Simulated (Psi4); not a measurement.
**M06-2X/def2-TZVPD (core potential, sweep point 5) run of IF (iodine monofluoride)**

What is the vertical ionisation energy of IF (iodine monofluoride) at M06-2X/def2-TZVPD (core potential, sweep point 5)? 

The results are computed with Psi4 1.11.

4 further runs of the same task are left out: 4 set aside as unsound or not needed.

**Experimental background.**

Q: How long is the bond?
A: Microwave spectroscopy gives an equilibrium distance rₑ of 1.9097813 ± 0.0000038 Å, a compiled value [4] that compares directly with the minimum of a calculated potential curve. An older compiled length, 1.906 Å [5], is about 0.004 Å shorter and is best set aside.

Q: How strong is the bond?
A: Reference works give a dissociation energy of 66.2 kcal/mol [6] and an experimental bond energy of 67.0 kcal/mol [7]. The calculated well depth should lie higher than a dissociation energy from the ground vibrational level by the zero-point energy, roughly 0.9 kcal/mol. Leaving out spin-orbit coupling raises the calculated bond energy by a further 7 kcal/mol or so, mainly because the free iodine atom is then not stabilised.

Q: What is the enthalpy of formation?
A: For the gas formed from the elements, compiled values are −94.8 ± 3.8 kJ/mol at 298 K [2] and a standard value of −22.86 kcal/mol [1]; these agree within the stated uncertainty. At 0 K they are −92.9 ± 3.8 kJ/mol [2] and −22.192 ± 0.9 kcal/mol [3], which are nearly identical once converted.

Q: How much energy removes an electron?
A: The compiled first ionization energy is 10.62 eV, from experimental work of 1984 [2]. Spin-orbit splitting of the cation's ²Π ground state lowers the first threshold by roughly 0.3 eV relative to a calculation without it.

Sources

[1] a printed reference work, on standard formation enthalpies of inorganic substances
[2] a printed reference work, on gas-phase ionization energies and ion formation enthalpies
[3] a printed reference work, on enthalpies of formation of small gas molecules
[4] a printed reference work, on nuclear moments and diatomic microwave bond lengths
[5] a printed reference work, on bond force constants and lengths of diatomic molecules
[6] a printed reference work, on thermodynamic properties of gaseous interhalogen compounds
[7] a printed reference work, on polar covalence and bond energies of gaseous halides

This is context; the session makes no direct comparison.

## (1) The structure to begin with

IF has 2 atoms, charge 0, and is taken as a singlet. SMILES: `FI`. Geometry: the measured bond length.

Bond lengths: F1–I2 1.910 Å.

## (2) The energy at M06-2X/def2-TZVPD (core potential, sweep point 5)

fi.dat reads:

```
memory 1600 mb

molecule m {
  0 1
  F      0.00000000     0.00000000     0.00000000
  I      0.00000000     0.00000000     3.60892147
  units bohr
  symmetry c1
}

set globals {
  basis                def2-TZVPD
  puream               true
  scf_type             pk
  dft_radial_points    75
  dft_spherical_points 302
}

energy_value, wavefunction = energy('m06-2x', return_wfn=True)
```

On the command line:

```console
$ psi4 -i fi.dat -o fi.out -n 1
```

fi.out:

```text
[...]
    !!!  WARNING: ECP capability is in beta. Please check occupations closely.  !!!
[...]
  Running in c1 symmetry.
[...]
  Nuclear repulsion =   62.345496257085365
[...]
  Multiplicity = 1
[...]
  Nalpha       = 17
  Nbeta        = 17
[...]
    Number of basis functions: 99
[...]
   @RKS iter   1:  -397.21866396126012   -2.29480e+00   7.89508e-03 DIIS/ADIIS
[...]
   @RKS iter   8:  -397.44400059413107   -2.78475e-08   5.15867e-07 DIIS
[...]
    Orbital Energies [Eh]
    ---------------------
    Doubly Occupied:
       1A    -25.252830     2A     -7.164970     3A     -5.165673
       4A     -5.144373     5A     -5.144373     6A     -2.133952
       7A     -2.125442     8A     -2.125442     9A     -2.107772
      10A     -2.107771    11A     -1.323422    12A     -0.807811
      13A     -0.546329    14A     -0.539838    15A     -0.539838
      16A     -0.344740    17A     -0.344740
[...]
  @RKS Final Energy:  -397.44400059413107
   => Energetics <=
    Nuclear Repulsion Energy =             62.3454962570853652
    One-Electron Energy =                -780.9597037979934839
    Two-Electron Energy =                 336.8792745982889869
    DFT Exchange-Correlation Energy =     -15.7090676515119831
    Empirical Dispersion Energy =           0.0000000000000000
    VV10 Nonlocal Energy =                  0.0000000000000000
    Total Energy =                       -397.4440005941310687
[...]
 Multipole Moments:
 ------------------------------------------------------------------------------------
     Multipole            Electronic (a.u.)      Nuclear  (a.u.)        Total (a.u.)
 ------------------------------------------------------------------------------------
 L = 1.  Multiply by 2.5417464519 to convert [e a0] to [Debye]
 Dipole X            :          0.0000014            0.0000000            0.0000014
 Dipole Y            :          0.0000042            0.0000000            0.0000042
 Dipole Z            :         17.3139811          -16.5027648            0.8112163
 Magnitude           :                                                    0.8112163
[...]
```

It took 3.9 s on 1 thread of AMD EPYC 9R45 (Zen 5), shared host; peak memory 0.67 GiB.

## (3) The doublet cation, same level

fi.in reads:

```
memory 1.6 GB

molecule mol {
  1 2
  F      0.00000000     0.00000000     0.00000000
  I      0.00000000     0.00000000     3.60892147
  units bohr
  symmetry c1
}

set basis def2-TZVPD
set reference uks
set puream true
set scf_type pk
set dft_radial_points 75
set dft_spherical_points 302
set maxiter 150

energy('m06-2x')
print_variables()
```

On the command line:

```console
$ psi4 -n 1 fi.in fi.out
```

fi.out:

```text
[...]
    !!!  WARNING: ECP capability is in beta. Please check occupations closely.  !!!
[...]
  Running in c1 symmetry.
[...]
  Nuclear repulsion =   62.345496257085365
[...]
  Multiplicity = 2
[...]
  Nalpha       = 17
  Nbeta        = 16
[...]
    Number of basis functions: 99
[...]
   @UKS iter   1:  -396.94247856063333   -2.01862e+00   6.05785e-03 ADIIS/DIIS
[...]
   @UKS iter  11:  -397.05066684528856   -6.58895e-08   2.27723e-07 DIIS
[...]
   @S^2 Observed:                7.570901701E-01
[...]
    Orbital Energies [Eh]
    ---------------------
    Alpha Occupied:
       1A    -25.538741     2A     -7.509393     3A     -5.503748
       4A     -5.502990     5A     -5.481279     6A     -2.479228
       7A     -2.476931     8A     -2.459237     9A     -2.458015
      10A     -2.452953    11A     -1.598882    12A     -1.141514
      13A     -0.822653    14A     -0.820989    15A     -0.809626
      16A     -0.683321    17A     -0.645371
    Alpha Virtual:
      18A     -0.372933    19A     -0.159495    20A     -0.117704
      21A     -0.111629    22A     -0.108281    23A     -0.107382
      24A     -0.105088    25A     -0.088884    26A     -0.080826
[...]
  @UKS Final Energy:  -397.05066684528856
   => Energetics <=
    Nuclear Repulsion Energy =             62.3454962570853652
    One-Electron Energy =                -770.2096041493600751
    Two-Electron Energy =                 326.3675768163315070
    DFT Exchange-Correlation Energy =     -15.5541357693453843
    Empirical Dispersion Energy =           0.0000000000000000
    VV10 Nonlocal Energy =                  0.0000000000000000
    Total Energy =                       -397.0506668452885606
[...]
 Multipole Moments:
 ------------------------------------------------------------------------------------
     Multipole            Electronic (a.u.)      Nuclear  (a.u.)        Total (a.u.)
 ------------------------------------------------------------------------------------
 L = 1.  Multiply by 2.5417464519 to convert [e a0] to [Debye]
 Dipole X            :         -0.0000015            0.0000000           -0.0000015
 Dipole Y            :          0.0000040            0.0000000            0.0000040
 Dipole Z            :         17.4561016          -16.5027648            0.9533368
 Magnitude           :                                                    0.9533368
[...]
```

It took 6 s on 1 thread of AMD EPYC 9R45 (Zen 5), shared host; peak memory 0.67 GiB.

## (4) Outcome

At M06-2X/def2-TZVPD (core potential, sweep point 5):

```
                                          quantity          value
                          singlet IF: total energy  -397.44400 Eh
                         singlet IF: dipole moment         2.06 D
                           singlet IF: HOMO energy       -9.38 eV
                           singlet IF: LUMO energy       -2.45 eV
                         singlet IF: HOMO–LUMO gap        6.93 eV
                      doublet cation: total energy  -397.05067 Eh
doublet cation: HOMO energy (highest over α and β)      -17.11 eV
 doublet cation: LUMO energy (lowest over α and β)      -11.98 eV
                              doublet cation: ⟨S²⟩          0.757
vertical ionisation energy (to the doublet cation)      10.703 eV
```

**Reading.** Removing an electron at fixed nuclei costs 10.70 eV (1033 kJ/mol). −ε(HOMO) before ionisation, 9.38 eV, is 1.32 eV below this ionisation energy.
